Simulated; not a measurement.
**GeH₃F (SMILES [F][GeH3]): one structure at several levels**

A test off equilibrium: a structure displaced at random from a GFN2-xTB minimum is computed at several levels, and each is set against CCSD(T).

Program: an electronic-structure code, Gaussian basis. Level of theory: single points in def2-TZVPP. These are calculated values, not measurements.

Correlated methods freeze the cores. Filled d shells of the heavier atoms are correlated. B3LYP uses VWN-RPA correlation.

### 1 The starting structure

5 atoms, charge 0, spin multiplicity 1.

Atoms are counted from 1 here; the program's logs count them from 0.

Bond lengths: F1–Ge2 1.742 Å, Ge2–H3 1.492 Å, Ge2–H4 1.477 Å, Ge2–H5 1.476 Å. Angles: F1–Ge2–H3 102.3°, F1–Ge2–H4 103.0°, F1–Ge2–H5 103.7°, H3–Ge2–H4 113.5°, H3–Ge2–H5 116.9°, H4–Ge2–H5 114.9°.

Coordinates:

```mol
FGeH3
  3D, bonds by distance, orders not assigned

  5  4  0  0  0  0  0  0  0  0999 V2000
   -1.0125    0.4535    1.1191 F   0  0
    0.0968   -0.0524   -0.1257 Ge  0  0
    1.2752   -0.5127    0.6659 H   0  0
   -0.6293   -1.1518   -0.7923 H   0  0
    0.2762    1.1612   -0.9471 H   0  0
  1  2  8  0
  2  3  8  0
  2  4  8  0
  2  5  8  0
M  END
```

### 2 CCSD(T)/def2-TZVPP

Contents of run/in.yaml:

```yaml
crystal:
  periodic: [false, false, false]
  atoms:
    - {symbol: F, position_ang: [-1.012500, 0.453500, 1.119100]}
    - {symbol: Ge, position_ang: [0.096800, -0.052400, -0.125700]}
    - {symbol: H, position_ang: [1.275200, -0.512700, 0.665900]}
    - {symbol: H, position_ang: [-0.629300, -1.151800, -0.792300]}
    - {symbol: H, position_ang: [0.276200, 1.161200, -0.947100]}
basis:
  gaussian: {orbitals: def2-TZVPP}
correlation: {method: ccsd_t}
output: {forces: true}
```

No record of the launch command was kept for these runs.

### 3 PBE0-D4/def2-TZVPP

run/in.yaml, as its differences from that of step 2:

```diff
@@ -10,3 +10,3 @@
   gaussian: {orbitals: def2-TZVPP}
-correlation: {method: ccsd_t}
-output: {forces: true}
+hamiltonian: {xc: pbe0, dispersion: d4}
+output: {forces: true, orbitals: {seedname: orbitals}}
```

### 4 wB97M-V/def2-TZVPP

run/in.yaml, as its differences from that of step 3:

```diff
@@ -10,3 +10,3 @@
   gaussian: {orbitals: def2-TZVPP}
-hamiltonian: {xc: pbe0, dispersion: d4}
-output: {forces: true, orbitals: {seedname: orbitals}}
+hamiltonian: {xc: {name: wB97M-V}}
+output: {forces: true}
```

### 5 r2SCAN-D4/def2-TZVPP

run/in.yaml, as its differences from that of step 4:

```diff
@@ -10,3 +10,3 @@
   gaussian: {orbitals: def2-TZVPP}
-hamiltonian: {xc: {name: wB97M-V}}
+hamiltonian: {xc: r2scan, dispersion: d4}
 output: {forces: true}
```

### 6 PBE-D4/def2-TZVPP

run/in.yaml, as its differences from that of step 5:

```diff
@@ -10,3 +10,3 @@
   gaussian: {orbitals: def2-TZVPP}
-hamiltonian: {xc: r2scan, dispersion: d4}
+hamiltonian: {xc: pbe, dispersion: d4}
 output: {forces: true}
```

### 7 HSE06-D4/def2-TZVPP

run/in.yaml, as its differences from that of step 6:

```diff
@@ -10,3 +10,3 @@
   gaussian: {orbitals: def2-TZVPP}
-hamiltonian: {xc: pbe, dispersion: d4}
+hamiltonian: {xc: hse06, dispersion: d4}
 output: {forces: true}
```

### 8 B3LYP-D4/def2-TZVPP

run/in.yaml, as its differences from that of step 7:

```diff
@@ -10,3 +10,3 @@
   gaussian: {orbitals: def2-TZVPP}
-hamiltonian: {xc: hse06, dispersion: d4}
+hamiltonian: {xc: {name: B3LYP}, dispersion: d4}
 output: {forces: true}
```

(Steps that only read results are left out.)

Before running it: what results should come out? Wanted: energy less free atoms, CCSD(T)/def2-TZVPP; RMS force component; RMS force error; HOMO and LUMO, PBE0-D4; T1 diagnostic.

**Answer**, as computed:

| quantity | value |
| --- | --- |
| energy less free atoms, CCSD(T)/def2-TZVPP | -14.315 eV |
| RMS force component | 0.480 to 0.596 eV/Å over the methods |
| RMS force error | PBE0-D4 0.066, wB97M-V 0.071, r2SCAN-D4 0.043, PBE-D4 0.261, HSE06-D4 0.068, B3LYP-D4 0.144 eV/Å |
| HOMO and LUMO, PBE0-D4 | -9.69 and -0.24 eV |
| T1 diagnostic | 0.012 |

What this shows: Against CCSD(T) the functionals' energies less atoms differ by -0.124 to +0.226 eV, PBE-D4 by +0.043 eV. The reference is not at the basis limit: in triple zeta CCSD(T) underbinds, which counts against methods that bind more; the gaps are no ranking. The forces of r2SCAN-D4 come nearest to CCSD(T), those of PBE-D4 are farthest. Frozen-core CCSD(T) forces in triple zeta carry basis errors of their own, and this is one geometry, so small gaps rank nothing.

**Sources of the measured values.**

Vibrational spectroscopy of the gas gives all six fundamentals of this C₃ᵥ molecule, here as compiled values. The Ge–H stretches lie at 2120.6 cm⁻¹ (ν₁, a₁) and 2131.8 cm⁻¹ (ν₄, e) [1]. The GeH₃ deformations follow at 859.0 cm⁻¹ (ν₂, a₁) and 874.2 cm⁻¹ (ν₅, e), the Ge–F stretch at 689.1 cm⁻¹ (ν₃, a₁) and the GeH₃ rock at 642.5 cm⁻¹ (ν₆, e) [1]. These are observed fundamentals, so they include anharmonicity. It matters most for the Ge–H stretches, where harmonic wavenumbers lie higher by very roughly 70 cm⁻¹.

Microwave and infrared spectroscopy together give a Ge–F bond length of 1.732 Å in the gas, also a compiled value [2]. Zero-point motion generally makes a bond length derived from rotational constants slightly longer than the equilibrium one, here by perhaps a few thousandths of an ångström.

Photoelectron spectroscopy of the gas gives a compiled vertical ionisation energy of 12.3 eV for the 2e orbital [3]. The label counts valence orbitals only, since an all-electron numbering would also include e orbitals of the germanium core. The matching calculated quantity is the energy difference between cation and neutral molecule, both at the neutral geometry; an adiabatic value would also include the relaxation of the cation.

Sources

[1] a printed reference work, on vibrational frequencies of small polyatomic molecules
[2] a printed reference work, on gas-phase molecular structures, bond lengths and angles
[3] a printed reference work, on photoelectron ionization energies of small inorganic molecules

Time and hardware: 7 timed runs behind this (inputs of 5 atoms) needed 0.65 to 30 s of wall time each (median 0.95 s), on 4 threads (processor not recorded). Among them: PBE-D4/def2-TZVPP, 0.65 s; B3LYP-D4/def2-TZVPP, 0.8 s; PBE0-D4/def2-TZVPP, 0.85 s; r2SCAN-D4/def2-TZVPP, 1.4 s; wB97M-V/def2-TZVPP, 2.8 s; CCSD(T)/def2-TZVPP, 30 s. The times give a sense of scale, and aren't a controlled comparison. The program was a development build.
